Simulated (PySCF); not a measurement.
# wB97X-V/STO-3G run of SiF2 (SMILES F[Si]F)

Aim: the vertical singlet–triplet gap of SiF2 at wB97X-V/STO-3G, from 2 runs. 

The results are computed with PySCF 2.14.0.

21 further runs of the same task are left out: 4 that didn't finish, 17 set aside as unsound or not needed.

**What is known from experiment.**

The species is the free difluorosilylene molecule, with a singlet ground state, X ¹A₁. All values are taken from reference works.

Geometry offers the most direct comparison. Microwave spectroscopy gives an equilibrium Si–F distance of 1.590 Å and an equilibrium F–Si–F angle of 100.8° [5], which correspond to the minimum of a calculated potential surface. The effective r₀ angle is 101.0° [4]. The rotational constants A₀ = 1.021, B₀ = 0.294 and C₀ = 0.228 cm⁻¹ [4] belong to the ground vibrational level, so constants computed from a static geometry differ from them by vibrational averaging.

For the gas, the symmetric stretch is given as 853 cm⁻¹ and the bend as 344 cm⁻¹ [3]. A second compilation puts the bend at 345 cm⁻¹, listed with matrix data but possibly from gas-phase work, and the symmetric and antisymmetric stretches of the matrix-isolated molecule at 851.5 and 864.6 cm⁻¹ [2]. These are observed fundamentals. Harmonic frequencies should lie above them, by roughly 10 cm⁻¹ for the stretches and less for the bend. The matrix values also contain a shift due to the host, which a calculation on the free molecule leaves out.

The electric dipole moment of the singlet is 1.23 ± 0.02 D [1].

Two excited states have r₀ structures from electronic spectroscopy. The triplet ³B₁ has a bond length of 1.586 Å and an angle of 113.1°, and the singlet ¹B₁ has 1.601 Å and 115.9° [3]. The origin T₀₀ of the triplet lies 26319.478 cm⁻¹ above the ground state [3]. It connects the lowest vibrational levels of the two states, so its counterpart is the adiabatic energy difference corrected for the change in zero-point energy, not the vertical excitation energy. The singlet A ¹B₁ is excited from the ground state at 225 nm in laser-induced fluorescence on fluorine-containing plasmas [6]. That wavelength marks a vibronic transition and is likewise no measure of the vertical energy.

The enthalpy of formation is much less settled. The values for the gas are −638 ± 6 kJ/mol at 298 K [9], −619 ± 17 kJ/mol from tensimetric work [7], −587.85 kJ/mol [8] and −582 kJ/mol from transpiration measurements [7]. The first two agree within their uncertainties. The last two are older values and carry less weight. With 56 kJ/mol between the extremes, the set can expose a gross error in a computed enthalpy but cannot rank good methods.

The first ionisation energy of 11.29 ± 0.1 eV, from retarding-potential-difference electron impact [10], is an old threshold. Later values are lower, near 10.8 eV, and it is a poor target for calculation.

Sources

[1] a printed reference work, on gas-phase electric dipole moments of inorganic molecules
[2] a printed reference work, on vibrational frequencies of triatomic metal halides
[3] a printed reference work, on spectroscopy of triatomic heavy carbene analogs
[4] a printed reference work, on rotational constants and geometry of small molecules
[5] a printed reference work, on gas-phase molecular structures of inorganic molecules
[6] a printed reference work, on laser-induced fluorescence detection of plasma species
[7] a printed reference work, on structures and heats of formation of silylenes
[8] a printed reference work, on thermochemical and exergy tables of inorganic chemicals
[9] a printed reference work, on enthalpies of formation of free radicals
[10] a printed reference work, on ionization and appearance potentials of silicon compounds

The runs below aren't set against these values.

**1. Starting point**

SiF2 has 3 atoms, charge 0, and is taken as a singlet. As SMILES, `F[Si]F`. Geometry: relaxed at GFN2-xTB.

Bond lengths: Si1–F2 1.617 Å, Si1–F3 1.616 Å. Angles: F2–Si1–F3 92.6°.

**2. The energy at wB97X-V/STO-3G**

input.py

```python
from pyscf import gto, dft

mol = gto.M(
    atom=[
    ('Si', (0.004220, -0.007680, -0.744810)),
    ('F', (1.165930, -0.017340, 0.380560)),
    ('F', (-1.170150, 0.025020, 0.364240)),
],
    max_memory=1860,
    basis='sto-3g',
    verbose=3,
    spin=0,
)

mf = dft.RKS(mol)
mf.xc = 'wb97x-v'
mf.conv_tol = 1e-10
mf.nlcgrids.level = 1
mf.grids.level = 5
mf.kernel()
if not mf.converged:
    mf = mf.newton().run(mf.mo_coeff, mf.mo_occ)

etot = mf.e_tot
print('E(%s) = %.9f' % ('WB97X-V', etot))
```

Launch:

```bash
$ OMP_NUM_THREADS=1 python input.py
```

Output:

```text
converged SCF energy = -482.83392972995
E(WB97X-V) = -482.833929730
```

Wall time 12 s (1 thread of Arm Neoverse V1, shared host); peak memory 0.19 GiB.

**3. The triplet at the same level**

calc.py

```python
from pyscf import gto, dft

mol = gto.M(
    atom=[
    ('Si', (0.004220, -0.007680, -0.744810)),
    ('F', (1.165930, -0.017340, 0.380560)),
    ('F', (-1.170150, 0.025020, 0.364240)),
],
    verbose=4,
    spin=2,
    max_memory=1860,
    basis='sto-3g',
)

ks = dft.UKS(mol, xc='wb97x-v')
ks.nlcgrids.level = 1
ks.conv_tol = 1e-10
ks.grids.level = 5
ks.kernel()
if not ks.converged:
    ks = ks.newton().run(ks.mo_coeff, ks.mo_occ)

etot = ks.e_tot
print('E = %.10f Eh' % etot)
```

Launch:

```bash
$ OMP_NUM_THREADS=1 python calc.py
```

Output:

```text
PySCF version 2.14.0

[INPUT] num. atoms = 3
[INPUT] num. electrons = 32
[INPUT] charge = 0
[INPUT] spin (= nelec alpha-beta = 2S) = 2
[INPUT] symmetry False subgroup None
[INPUT] Mole.unit = angstrom
[INPUT] Symbol           X                Y                Z      unit          X                Y                Z       unit  Magmom
[INPUT]  1 Si     0.004220000000  -0.007680000000  -0.744810000000 AA    0.007974644246  -0.014513096637  -1.407486914837 Bohr   0.0
[INPUT]  2 F      1.165930000000  -0.017340000000   0.380560000000 AA    2.203288380414  -0.032767851000   0.719154173964 Bohr   0.0
[INPUT]  3 F     -1.170150000000   0.025020000000   0.364240000000 AA   -2.211263024660   0.047280947637   0.688313843612 Bohr   0.0

nuclear repulsion = 100.838229174653
number of shells = 11
number of NR pGTOs = 57
number of NR cGTOs = 19
basis = sto-3g
ecp = {}

[... 45 lines left out ...]
WARN: HOMO 0.0110353569744689 >= LUMO -0.300324634468984
[... 46 lines left out ...]
converged SCF energy = -482.69619299009  <S^2> = 2.004016  2S+1 = 3.0026762
E = -482.6961929901 Eh
```

It took 16 s on 1 thread of Arm Neoverse V1, shared host; peak memory 0.2 GiB.

**4. Outcome**

At wB97X-V/STO-3G:

```
                                        quantity          value
                           singlet: total energy  -482.83393 Eh
                          singlet: dipole moment         0.52 D
                            singlet: HOMO energy       -5.88 eV
                            singlet: LUMO energy        5.43 eV
                          singlet: HOMO–LUMO gap       11.32 eV
                           triplet: total energy  -482.69619 Eh
                          triplet: dipole moment         1.32 D
     triplet: HOMO energy (highest over α and β)       -2.24 eV
      triplet: LUMO energy (lowest over α and β)        1.59 eV
                                   triplet: ⟨S²⟩          2.004
vertical energy of the triplet above the singlet       3.748 eV
```

In words: At this shape the triplet lies 3.75 eV (86 kcal/mol) above the singlet. In a minimal basis such a difference can be off by several eV, whatever the method.
